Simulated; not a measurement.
**CF4: harmonic frequencies at the relaxed geometry, by script**

A script is to give harmonic frequencies at the relaxed geometry; the system is CF4. SMILES: FC(F)(F)F.

Program: the Python package of the program. Level of theory: PBE0+D3(BJ)/def2-SVP. These are calculated values, not measurements.

### 1 The system

Bond lengths: F1–C2 1.344 Å, C2–F3 1.343 Å, C2–F4 1.344 Å, C2–F5 1.343 Å. Angles: F1–C2–F3 109.5°, F1–C2–F4 109.5°, F1–C2–F5 109.5°, F3–C2–F4 109.5°, F3–C2–F5 109.5°, F4–C2–F5 109.5°.

The script holds or builds the structure itself.

### 2 The code

freq_cf4.py reads:

```python
"""Vibrations and zero-point energy of CF4."""

from dataclasses import dataclass
import itertools

import dft as az
from ase import Atoms
from ase.data import atomic_numbers, covalent_radii
import numpy as np


@dataclass
class Settings:
    basis: str = "def2-SVP"
    xc: str = "pbe0"
    vdw: str = "d3bj"


opts = Settings()

atoms = Atoms(["F", "C", "F", "F", "F"], positions=[
    [-0.0374, -1.0537, -0.8327],
    [0.0, 0.0, 0.0],
    [-0.1417, 1.1341, -0.7062],
    [-0.9989, -0.0992, 0.893],
    [1.1779, 0.0188, 0.6459],
])
system = az.Crystal.molecule_from_ase(atoms)

setup = (
    system.calculation()
    .basis(gaussian=opts.basis)
    .functional(opts.xc, dispersion=opts.vdw)
)
symbols = [site.symbol for site in system.cartesian_sites]
start = np.array([site.position_ang for site in system.cartesian_sites], dtype=float)
def progress(event):
    if event["event"] == "relax_step":
        row = event["data"]
        print(f"step {row['step']:3d}  E = {row['lagrangian_ev']:.6f} eV  largest force component {row['allowed_force_max_ev_ang']:.4f} eV/A")


rep = setup.relax(force_tolerance=0.003, max_steps=100).session().plan().execute(on_event=progress).report
end = np.array(rep["positions_ang"])

# pairs closer than 1.2 times the sum of covalent radii, before or after
radius = [covalent_radii[atomic_numbers[s]] for s in symbols]
span = lambda where, i, j: np.linalg.norm(where[i] - where[j])
bonded = [(i, j) for i, j in itertools.combinations(range(len(symbols)), 2) if min(span(start, i, j), span(end, i, j)) < 1.2 * (radius[i] + radius[j])]
print("pair        before    after (A)")
for i, j in bonded:
    print(f"{symbols[i]}{i}-{symbols[j]}{j}".ljust(10), f"{span(start, i, j):8.4f} {span(end, i, j):8.4f}")
for first, second in list(itertools.combinations(bonded, 2)):
    shared = set(first) & set(second)
    if shared and symbols[(j := shared.pop())] != "H":
        i, k = sorted((set(first) | set(second)) - {j})
        u, v = end[i] - end[j], end[k] - end[j]
        angle = np.degrees(np.arccos(np.clip(u @ v / np.linalg.norm(u) / np.linalg.norm(v), -1, 1)))
        print(f"final angle {symbols[i]}{i}-{symbols[j]}{j}-{symbols[k]}{k}: {angle:.2f} deg")

# frequencies need a stationary point, so they are taken at the relaxed geometry
minimum = az.Crystal.molecule()
for symbol, place in zip(symbols, end):
    minimum = minimum.atom(symbol, place.tolist())
vibrating = (
    minimum.calculation()
    .basis(gaussian=opts.basis)
    .functional(opts.xc, dispersion=opts.vdw)
    .phonons(temperatures=(200, 600, 100))
)
vib = vibrating.run().report["vibrations"]
sums = vib["harmonic_sums"]
modes = [m["omega_inv_cm"] for m in sums["modes_at_gamma"] if m["rigid_motion"] == "no"]
print("frequencies (1/cm):", " ".join(f"{w:.0f}" for w in modes))
print("imaginary modes:", sum(w < 0 for w in modes), " zero-point energy:", round(sums["zero_point_energy_ev"], 4), "eV")
print("T (K)   F_vib (eV)   S_vib (meV/K)   C_vib (meV/K)")
for row in zip(sums["temperatures_k"], sums["vibrational_free_energy_ev"], vib["entropy_ev_per_k"], vib["heat_capacity_ev_per_k"]):
    print(f"{row[0]:6.1f} {row[1]:11.4f} {1000 * row[2]:13.4f} {1000 * row[3]:15.4f}")
```

### 3 The input behind the calls

The package turns the script's settings into the engine's input (first run):

```yaml
crystal:
  periodic: [false, false, false]
  atoms:
    - { symbol: F, position_ang: [-0.0374, -1.0537, -0.8327] }
    - { symbol: C, position_ang: [0.0, 0.0, 0.0] }
    - { symbol: F, position_ang: [-0.1417, 1.1341, -0.7062] }
    - { symbol: F, position_ang: [-0.9989, -0.0992, 0.893] }
    - { symbol: F, position_ang: [1.1779, 0.0188, 0.6459] }
basis:
  gaussian:
    orbitals: def2-SVP
hamiltonian:
  xc: pbe0
  dispersion: d3bj
relax:
  f_tol: 0.003
  max_steps: 100
```

### 4 The run

Command:

```console
$ python freq_cf4.py
```

Without the output at hand: what should come out? Wanted: moves of the relaxation of run 1; energy gained in run 1; last largest force component of run 1; highest frequency; imaginary modes; zero-point energy.

The runs gave:

```
                             quantity        value
                        runs compared            2
     moves of the relaxation of run 1            3
               energy gained in run 1     0.090 eV
last largest force component of run 1  0.0019 eV/Å
                    highest frequency    1340 cm⁻¹
                      imaginary modes            0
                    zero-point energy     0.482 eV
```

Run 1: After 3 moves the largest shift is 0.028 Å. All frequencies are real, so the geometry is a minimum. The values are harmonic; measured fundamentals also hold anharmonic shifts, mostly downward for stretches. The frequencies are harmonic and unscaled, in a modest basis.

**Sources of the measured values.**

Reference works give the enthalpy of formation of the gas from the elements as −933.03 kJ/mol under standard conditions [1] and as −933.2 kJ/mol [2]; a compiled value for 0 K is −927.9 kJ/mol [3]. The last is the closest to a calculated reaction energy, but it still contains zero-point motion. That of the molecule amounts to roughly 45 kJ/mol and is offset only in part by that of the elements.

The mean static polarisability, from the dielectric constant, is compiled as 4.270 × 10⁻⁴⁰ C² m² J⁻¹ [5]. A compiled polarisability volume of 38.38 × 10⁻²⁵ cm³ [6] is the same quantity in other units, and the two agree. A dielectric measurement also takes in the vibrational polarisation, which is large for the strongly polar C–F bonds, so a purely electronic polarisability at fixed nuclei lies lower.

The compiled proton affinity is 529.3 kJ/mol [4]. X-ray photoelectron spectroscopy of the free molecule gave a C 1s binding energy of 301.8 ± 0.2 eV, a compiled value from work of 1970 [7].

Two values are less secure. The compiled F 1s binding energy, 695.0 ± 0.2 eV by the same technique [7], is an old one and lies somewhat below later determinations. The first ionisation energy is compiled as 16.0 eV [8], but CF₄⁺ dissociates promptly to CF₃⁺ and F, so this figure is unsuitable for comparison with an adiabatic energy.

Sources

[1] a printed reference work, on standard thermodynamic data of inorganic and organic substances
[2] a printed reference work, on thermochemical and physical properties of inorganic compounds
[3] a printed reference work, on standard thermodynamic properties of substances
[4] a printed reference work, on gas-phase proton affinities of small molecules
[5] a printed reference work, on molecular polarisabilities and hyperpolarisabilities of small molecules
[6] a printed reference work, on physical properties of adsorbate gases and vapors
[7] a printed reference work, on core-level binding energies of small gas molecules
[8] a printed reference work, on ionization and energy loss in detector gases

Run times: 3 timed runs behind this (inputs of 5 atoms) took 8.8 to 22 s of wall time each, on one thread of Arm Neoverse V2. The hosts were shared with other jobs. The program was a development build.
